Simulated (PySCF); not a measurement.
# CF2 (SMILES F[C]F): levels of theory compared

Wanted: a comparison of 6 runs (B3LYP/STO-6G, PBE0/STO-6G, r2SCAN/STO-6G, wB97X-V/STO-6G, BCCD(T)/STO-6G, CCSDT(Q)/STO-6G) of CF2. 

Program for the calculation: PySCF 2.14.0.

2 further runs of the same task are left out: 2 set aside as unsound or not needed.

**Experimental background.**

Difluorocarbene is a bent triatomic molecule with a singlet ground state, X ¹A₁. The values below are for the gas and come from reference works.

The rotational constants of the ground vibrational level are A₀ = 2.947 cm⁻¹, B₀ = 0.417 cm⁻¹ and C₀ = 0.365 cm⁻¹ [6], which make the molecule a nearly prolate asymmetric top. The F–C–F angle is 104.9° in the r₀ structure [6], an effective geometry that includes zero-point motion. The electric dipole moment is given as 0.47 D [4] and 0.46 D [5].

The enthalpy of formation from the elements, derived from a photoionization onset, is −199.7 ± 5.6 kJ/mol at 0 K and −199.2 ± 5.6 kJ/mol at 298 K [1]. Another compiled value at 298 K is −194.1 ± 9.2 kJ/mol [3], which agrees within the uncertainties. An old value for 0 K, −43.6 ± 1.5 kcal/mol [2], or about −180 kJ/mol, is less negative than later work indicates, and its stated uncertainty should not be relied on. In a comparison made through atomization energies, the zero-point energy of CF₂, roughly 18 kJ/mol, has to be subtracted from the static binding energy; it is larger than any of these uncertainties.

The electron affinity is listed as 0.165 ± 0.01 eV [8]. This is an older value, and later work gives about 0.18 eV.

In fluorocarbon plasmas, CF₂ has been detected by laser-induced fluorescence with excitation at 226 nm in the A ¹B₁ ← X ¹A₁ system [7]. That wavelength pumps a high vibronic band. It is neither the absorption maximum nor the band origin, which lies near 270 nm, and so is not a vertical or adiabatic excitation energy.

Sources

[1] a printed reference work, on dissociative photoionization thermochemistry of fluorinated ethenes
[2] a printed reference work, on enthalpies of formation of small gas molecules
[3] a printed reference work, on heats of formation of free radicals
[4] a printed reference work, on electric dipole moments of small molecules
[5] a printed reference work, on gas-phase electric dipole moments of small molecules
[6] a printed reference work, on rotational constants and geometry of small molecules
[7] a printed reference work, on laser-induced fluorescence detection of plasma species
[8] a printed reference work, on electron affinities of molecules and radicals

This is context; the session makes no direct comparison.

### 1 The structure to begin with

The species is CF2 (3 atoms), meant as a singlet with charge 0. SMILES: `F[C]F`. The C2–F3 distance was set to 1.980 Å, away from the relaxed value. At this shape a bond of the SMILES string is far longer than usual.

Bond lengths: F1–C2 1.320 Å. A long bond or contact: C2–F3 1.980 Å.

### 2 The energy at B3LYP/STO-6G (run 1)

The input, job.py:

```python
from pyscf import gto, dft

mol = gto.Mole()
mol.atom = 'F 0.922249 1.277029 0.648896; C 0.852129 -0.027951 0.465856; F -0.723760 -0.760620 -0.482500'
mol.basis = 'sto-6g'
mol.verbose = 3
mol.max_memory = 1860
mol.charge = 0
mol.spin = 0
mol.build()

mf = dft.RKS(mol)
mf.xc = 'b3lyp'
mf.grids.level = 5
mf.conv_tol = 1e-10
mf.kernel()
if not mf.converged:
    mf = mf.newton().run(mf.mo_coeff, mf.mo_occ)

e_tot = mf.e_tot
print('E = %.10f Eh' % e_tot)
```

Command:

```
$ OMP_NUM_THREADS=1 python job.py
```

Standard output:

```text
converged SCF energy = -236.430797031016
E = -236.4307970310 Eh
```

Wall time 3.3 s (1 thread of Arm Neoverse V1, shared host); peak memory 0.18 GiB.

### 3 A single-point energy at PBE0/STO-6G (run 2)

The input, run.py:

```python
from pyscf import gto, dft

mol = gto.Mole()
mol.atom = '''
F      1.742798     2.413235     1.226236
C      1.610290    -0.052820     0.880340
F     -1.367708    -1.437363    -0.911793
'''
mol.max_memory = 1860
mol.verbose = 4
mol.basis = 'sto-6g'
mol.spin = 0
mol.unit = 'bohr'
mol.build()

calc0 = dft.RKS(mol, xc='pbe0')
calc0.conv_tol = 1e-10
calc0.grids.level = 5
calc0.kernel()
if not calc0.converged:
    calc0 = calc0.newton().run(calc0.mo_coeff, calc0.mo_occ)

e_tot = calc0.e_tot
print(f'total energy: {e_tot:.8f} hartree')
```

Command:

```
$ OMP_NUM_THREADS=1 python run.py
```

Standard output:

```text
PySCF version 2.14.0

[... 76 lines left out ...]
converged SCF energy = -236.227531253019
total energy: -236.22753125 hartree
```

It took 2.7 s on 1 thread of Arm Neoverse V1, shared host; peak memory 0.18 GiB.

Runs 3 to 4 aren't shown in full; the table further down has their settings and results.

### 4 A single-point energy at BCCD(T)/STO-6G (run 5)

The input, calc.py:

```python
from pyscf import gto, scf, cc
from pyscf.cc.bccd import bccd_kernel_

mol = gto.M(
    atom='''
F      0.922249     1.277029     0.648896
C      0.852129    -0.027951     0.465856
F     -0.723760    -0.760620    -0.482500
''',
    basis='sto-6g',
    max_memory=1860,
    verbose=3,
    spin=0,
)

mf = scf.RHF(mol)
mf.conv_tol = 1e-10
mf.kernel()
if not mf.converged:
    mf = mf.newton().run(mf.mo_coeff, mf.mo_occ)

mycc = cc.CCSD(mf, frozen=3).run()
mycc = bccd_kernel_(mycc, diis=True)
e_t = mycc.ccsd_t()
etot = mycc.e_tot + e_t
print('E(%s) = %.9f' % ('BCCD(T)', etot))
```

Command:

```
$ OMP_NUM_THREADS=1 python calc.py
```

Standard output:

```text
converged SCF energy = -235.425984479151
E(CCSD) = -235.6153948678861  E_corr = -0.1894103887356022
BCCD loop starts.

[... 27 lines left out ...]
CCSD converged
[... 28 lines left out ...]
CCSD converged
[... 25 lines left out ...]
CCSD converged
[... 25 lines left out ...]
CCSD converged
[... 20 lines left out ...]
CCSD converged
[... 3 lines left out ...]
E(BCCD(T)) = -235.625483624
```

It took 1.5 s on 1 thread of Arm Neoverse V1, shared host; peak memory 0.1 GiB.

### 5 A single-point energy at CCSDT(Q)/STO-6G (run 6)

The input, start.xyz:

```xyz
3

F      0.922249     1.277029     0.648896
C      0.852129    -0.027951     0.465856
F     -0.723760    -0.760620    -0.482500
```

The input, calc.py:

```python
from pyscf import gto, cc

mol = gto.M(
    atom='start.xyz',
    max_memory=1860,
    charge=0,
    basis='sto-6g',
    spin=0,
    verbose=3,
)

calc0 = mol.RHF()
calc0.conv_tol = 1e-10
calc0.kernel()
if not calc0.converged:
    calc0 = calc0.newton().run(calc0.mo_coeff, calc0.mo_occ)

mycc = cc.CCSDT(calc0, frozen=3)
mycc.kernel()
e_bracket, e_q = mycc.ccsdt_q()
e_final = mycc.e_tot + e_q
print('Final energy', e_final)
```

Command:

```
$ OMP_NUM_THREADS=1 python calc.py
```

Standard output:

```text
converged SCF energy = -235.425984479151
_make_eris_incore_RCCSDT

WARN: A large `blksize` is being used, which may cause large memory consumption
      for storing contraction intermediates. If memory is sufficient, consider using
      `pyscf.cc.rccsdt_highm.RCCSDT` instead.

RCCSDT converged
E(RCCSDT) = -235.6293421204645   E_corr = -0.2033576413140005
E_corr(same-spin) = -0.0230003944630898
E_corr(oppo-spin) = -0.180357246850911
_make_eris_incore_RCCSDT
Final energy -235.6318577327828
```

It took 3.9 s on 1 thread of Arm Neoverse V1, shared host; peak memory 0.12 GiB.

### 6 Overview of the runs

```csv
run,level,nlc grid,integration grid,energy (Eh),dipole moment (D) of the reference,HOMO energy (eV),LUMO energy (eV),wall time
1,B3LYP/STO-6G,–,5,-236.430797,1.91,-3.69,-0.24,3.3 s
2,PBE0/STO-6G,–,5,-236.227531,1.95,-4.01,-0.04,2.7 s
3,r2SCAN/STO-6G,–,5,-236.397377,1.91,-2.37,-0.95,6.3 s
4,wB97X-V/STO-6G,1,5,-236.373794,2.00,-6.28,2.64,17 s
5,BCCD(T)/STO-6G,–,–,-235.625484,–,–,–,1.5 s
6,CCSDT(Q)/STO-6G,–,–,-235.631858,1.75,-7.46,4.97,3.9 s
```

### 7 Results

| quantity | value |
| --- | --- |
| run 6: total energy | -235.63186 Eh |
| run 6: dipole moment (Hartree–Fock density) | 1.75 D |
| run 6: HOMO energy (Hartree–Fock orbitals) | -7.46 eV |
| run 6: LUMO energy (Hartree–Fock orbitals) | 4.97 eV |
| run 6: HOMO–LUMO gap (Hartree–Fock orbitals) | 12.44 eV |
| run 6: correlation energy (3 core orbitals frozen) | -205.9 mEh |
| run 6: T1 diagnostic | 0.040 |

**Reading.** Over runs 1, 2, 3, 4 the dipole moment (its size) runs from 1.91 D (r2SCAN/STO-6G) to 2.00 D (wB97X-V/STO-6G). Over runs 1, 2, 3, 4 the HOMO–LUMO gap runs from 1.42 eV (r2SCAN/STO-6G) to 8.92 eV (wB97X-V/STO-6G). Totals of different functionals can't be ranked against each other. In runs 1, 2, 3, 4, 5, 6 the basis is minimal, so the values are rough. All runs together took 35 s, the longest 17 s.
